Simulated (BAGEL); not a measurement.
**FCI/STO-3G (density fitting with cc-pvqz-jkfit) run of AlCl3 (aluminium trichloride (monomer))**

Aim: the energy change on altering one bond length of AlCl3 (aluminium trichloride (monomer)) at FCI/STO-3G (density fitting with cc-pvqz-jkfit), from 2 runs. 

Program for the calculation: BAGEL 1.2.2.

2 further runs of the same task are left out: 2 set aside as unsound or not needed.

**Experimental background.**

The AlCl₃ monomer is a planar molecule of D₃h symmetry, in which three equivalent polar Al–Cl bonds surround an aluminium atom that is short of an electron pair and therefore readily forms the chlorine-bridged dimer Al₂Cl₆.

For the length of these bonds, one reference work gives 2.063 Å from gas electron diffraction [5] and another gives 206.8 pm (2.068 Å) [4], a difference of 0.005 Å. The electron-diffraction distance is averaged over thermal vibration and so exceeds the equilibrium distance of a static calculation, by roughly 0.01 Å.

The valence orbitals appear in the gas-phase photoelectron spectrum, for which a reference work lists six bands. The first four, at 12.01, 12.47, 12.73 and 13.33 eV, are assigned to chlorine π orbitals, and the last two, at 14.04 and 15.97 eV, to σ-bonding orbitals [3]. This count matches the symmetry: in D₃h the six chlorine π orbitals form four levels, two of them doubly degenerate, and the three σ-bonding orbitals form two levels, one of them doubly degenerate. The π bands span 1.32 eV, and the two σ bands lie 1.93 eV apart.

The enthalpy of formation of the gaseous monomer from the elements is given in compilations as −584.50 kJ/mol [1] and −583.2 kJ/mol [2], which differ by 1.3 kJ/mol. Both refer to one mole of AlCl₃ units as separate molecules, so the energy released on dimerisation is not included.

Sources

[1] a printed reference work, on thermochemical data of aluminium and boron compounds
[2] a printed reference work, on standard thermodynamic data of inorganic compounds
[3] a printed reference work, on photoelectron spectra of gaseous metal halides and oxides
[4] a printed reference work, on bond lengths and angles of period 3 molecules
[5] a printed reference work, on gas-phase structures of small inorganic molecules

The runs below aren't set against these values.

### Step 1. Starting point

AlCl3 has 4 atoms, charge 0, and is taken as a singlet. As SMILES, `Cl[Al](Cl)Cl`. The coordinates come from a PBE0-D4/def2-TZVP relaxation.

Bond lengths: Cl1–Al2 2.069 Å, Al2–Cl3 2.069 Å, Al2–Cl4 2.069 Å. Angles: Cl1–Al2–Cl3 120.0°, Cl1–Al2–Cl4 120.0°, Cl3–Al2–Cl4 120.0°.

### Step 2. The energy at FCI/STO-3G (density fitting with cc-pvqz-jkfit)

job.json

```json
{ "bagel" : [

{
  "title" : "molecule",
  "basis" : "sto-3g",
  "df_basis" : "cc-pvqz-jkfit",
  "angstrom" : true,
  "geometry" : [
    { "atom" : "Cl", "xyz" : [      -1.135050,      -0.108440,       1.726210 ] },
    { "atom" : "Al", "xyz" : [       0.000010,       0.000000,      -0.000020 ] },
    { "atom" : "Cl", "xyz" : [       1.741960,      -1.104030,      -0.163630 ] },
    { "atom" : "Cl", "xyz" : [      -0.606920,       1.212480,      -1.562570 ] }
  ]
},

{ "title" : "hf" },

{ "title" : "fci", "nstate" : 1, "ncore" : 20 }

]}
```

Run with:

```console
BAGEL_NUM_THREADS=1 BAGEL job.json > job.out
```

The log of the run:

```text
* using 1 threads per process

  ===============================================================
  ===============================================================

  *** Geometry ***

  { "atom" : "Cl", "xyz" : [     -2.144934,     -0.204922,      3.262064 ] },
  { "atom" : "Al", "xyz" : [      0.000019,      0.000000,     -0.000038 ] },
  { "atom" : "Cl", "xyz" : [      3.291827,     -2.086314,     -0.309216 ] },
  { "atom" : "Cl", "xyz" : [     -1.146913,      2.291255,     -2.952829 ] },

  Number of auxiliary basis functions:      592

  Since a DF basis is specified, we compute 2- and 3-index integrals:
    o Being stored without compression. Storage requirement is 0.006 GB

  Number of basis functions:       36
  Number of electrons      :       64

    * METHOD: MOLECULE                             0.28

  *** RHF ***

  === Nuclear Repulsion ===
   297.6239892621

      * DIIS with orbital gradients will be used.

  === RHF iteration (sto-3g) ===
      0      -1602.93048011          0.01225731           0.08
      1      -1603.02455788          0.00217730           0.07
      2      -1603.02658181          0.00023140           0.06
      3      -1603.02662924          0.00002993           0.05
      4      -1603.02663012          0.00000334           0.05
      5      -1603.02663012          0.00000088           0.05
      6      -1603.02663013          0.00000007           0.05
      7      -1603.02663013          0.00000001           0.05
      8      -1603.02663013          0.00000000           0.05
    * SCF iteration converged.

    * Permanent dipole moment:
           (   -0.000045,     0.000010,     0.000077) a.u.

    * METHOD: HF                                   0.61

  ---------------------------
        FCI calculation
  ---------------------------

  Performs exactly the same way as Knowles & Handy 1984 CPL

  o alpha-beta strings
      length:          3640
  o size of the space
      determinant space:  3312400
      spin-adapted space: 866320

  o single displacement lists (alpha)
      length:        109200
  o single displacement lists (beta)
      length:        109200

     guess   0:   closed 111111111111....     open ................

  === FCI iteration ===

      0  0     -1603.02663013     1.32e-04     14.78
      1  0     -1603.06386837     5.29e-05     15.39
      2  0     -1603.06833830     1.93e-05     14.46
      3  0     -1603.06881107     8.29e-06     15.32
      4  0     -1603.06888587     2.98e-06     16.06
      5  0     -1603.06889381     1.18e-06     15.22
      6  0     -1603.06889512     4.85e-07     12.94
      7  0     -1603.06889528     1.63e-07     12.69
      8  0     -1603.06889530     6.09e-08     11.91
      9  0     -1603.06889530     2.24e-08     11.56
     10  0     -1603.06889530     7.45e-09     11.73
     11  0     -1603.06889530     2.61e-09     14.54
     12  0     -1603.06889530     9.73e-10     15.37
     13  0     -1603.06889530     3.71e-10     17.25
     14  0     -1603.06889530     1.29e-10     14.81
     15  0 *   -1603.06889530     4.33e-11     12.79

     * ci vector, state   0, <S^2> = 0.0000
       222222222222....     0.9819510301

    * METHOD: FCI                                231.43

  ===============================================================
```

Wall time 3.9 min (1 thread of AMD EPYC 7R43 (Zen 3), shared host); peak memory 7.7 GiB.

### Step 3. The distorted shape, same level

fci.json

```json
{ "bagel" : [

{
  "title" : "molecule",
  "basis" : "sto-3g",
  "df_basis" : "cc-pvqz-jkfit",
  "angstrom" : true,
  "geometry" : [
    { "atom" : "Cl", "xyz" : [      -1.305289,      -0.124704,       1.985115 ] },
    { "atom" : "Al", "xyz" : [       0.000010,       0.000000,      -0.000020 ] },
    { "atom" : "Cl", "xyz" : [       1.741960,      -1.104030,      -0.163630 ] },
    { "atom" : "Cl", "xyz" : [      -0.606920,       1.212480,      -1.562570 ] }
  ]
},

{
  "title" : "hf"
},

{
  "title" : "fci",
  "nstate" : 1,
  "ncore" : 20
}

]}
```

Run with:

```console
BAGEL_NUM_THREADS=1 BAGEL fci.json > fci.out
```

The log of the run:

```text
* using 1 threads per process

  ===============================================================
  ===============================================================

  *** Geometry ***

  { "atom" : "Cl", "xyz" : [     -2.466639,     -0.235656,      3.751324 ] },
  { "atom" : "Al", "xyz" : [      0.000019,      0.000000,     -0.000038 ] },
  { "atom" : "Cl", "xyz" : [      3.291827,     -2.086314,     -0.309216 ] },
  { "atom" : "Cl", "xyz" : [     -1.146913,      2.291255,     -2.952829 ] },

  Number of auxiliary basis functions:      592

  Since a DF basis is specified, we compute 2- and 3-index integrals:
    o Being stored without compression. Storage requirement is 0.006 GB

  Number of basis functions:       36
  Number of electrons      :       64

    * METHOD: MOLECULE                             0.28

  *** RHF ***

  === Nuclear Repulsion ===
   284.2324219286

      * DIIS with orbital gradients will be used.

  === RHF iteration (sto-3g) ===
      0      -1602.87791101          0.01322984           0.06
      1      -1602.98899916          0.00265435           0.05
      2      -1602.99214111          0.00033426           0.05
      3      -1602.99224419          0.00005216           0.05
      4      -1602.99224725          0.00000905           0.05
      5      -1602.99224735          0.00000203           0.05
      6      -1602.99224735          0.00000018           0.05
      7      -1602.99224735          0.00000004           0.05
      8      -1602.99224735          0.00000001           0.05
    * SCF iteration converged.

    * Permanent dipole moment:
           (   -0.239181,    -0.022837,     0.363761) a.u.

    * METHOD: HF                                   0.56

  ---------------------------
        FCI calculation
  ---------------------------

  Performs exactly the same way as Knowles & Handy 1984 CPL

  o alpha-beta strings
      length:          3640
  o size of the space
      determinant space:  3312400
      spin-adapted space: 866320

  o single displacement lists (alpha)
      length:        109200
  o single displacement lists (beta)
      length:        109200

     guess   0:   closed 111111111111....     open ................

  === FCI iteration ===

      0  0     -1602.99224735     1.32e-04     14.66
      1  0     -1603.03325093     5.53e-05     13.99
      2  0     -1603.03856518     2.08e-05     14.21
      3  0     -1603.03919235     9.22e-06     14.11
      4  0     -1603.03929250     3.32e-06     13.98
      5  0     -1603.03930394     1.45e-06     15.69
      6  0     -1603.03930626     5.88e-07     15.96
      7  0     -1603.03930657     2.16e-07     15.74
      8  0     -1603.03930662     8.78e-08     16.10
      9  0     -1603.03930662     3.36e-08     15.03
     10  0     -1603.03930663     1.35e-08     14.40
     11  0     -1603.03930663     4.85e-09     14.39
     12  0     -1603.03930663     1.85e-09     14.82
     13  0     -1603.03930663     7.18e-10     14.88
     14  0     -1603.03930663     2.78e-10     14.46
     15  0     -1603.03930663     1.08e-10     15.01
     16  0 *   -1603.03930663     4.04e-11     13.76

     * ci vector, state   0, <S^2> = -0.0000
       222222222222....     0.9769120546
       222222222.222...    -0.0691132029

    * METHOD: FCI                                256.37

  ===============================================================
```

It took 4.3 min on 1 thread of AMD EPYC 7R43 (Zen 3), shared host; peak memory 7.7 GiB.

### Step 4. Summary of results

Level: FCI/STO-3G (density fitting with cc-pvqz-jkfit), 20 core orbitals frozen.

```
                                                           quantity           value
                                          first shape: total energy  -1603.06890 Eh
                                      distorted shape: total energy  -1603.03931 Eh
energy change with the Cl1–Al2 bond stretched from 2.069 to 2.379 Å        0.805 eV
```

In words: With the Cl1–Al2 bond stretched from 2.069 to 2.379 Å the energy rises by 0.81 eV (77.7 kJ/mol). The first shape isn't relaxed at this level, so the change isn't measured from a minimum. The minimal basis adds a large error of its own.
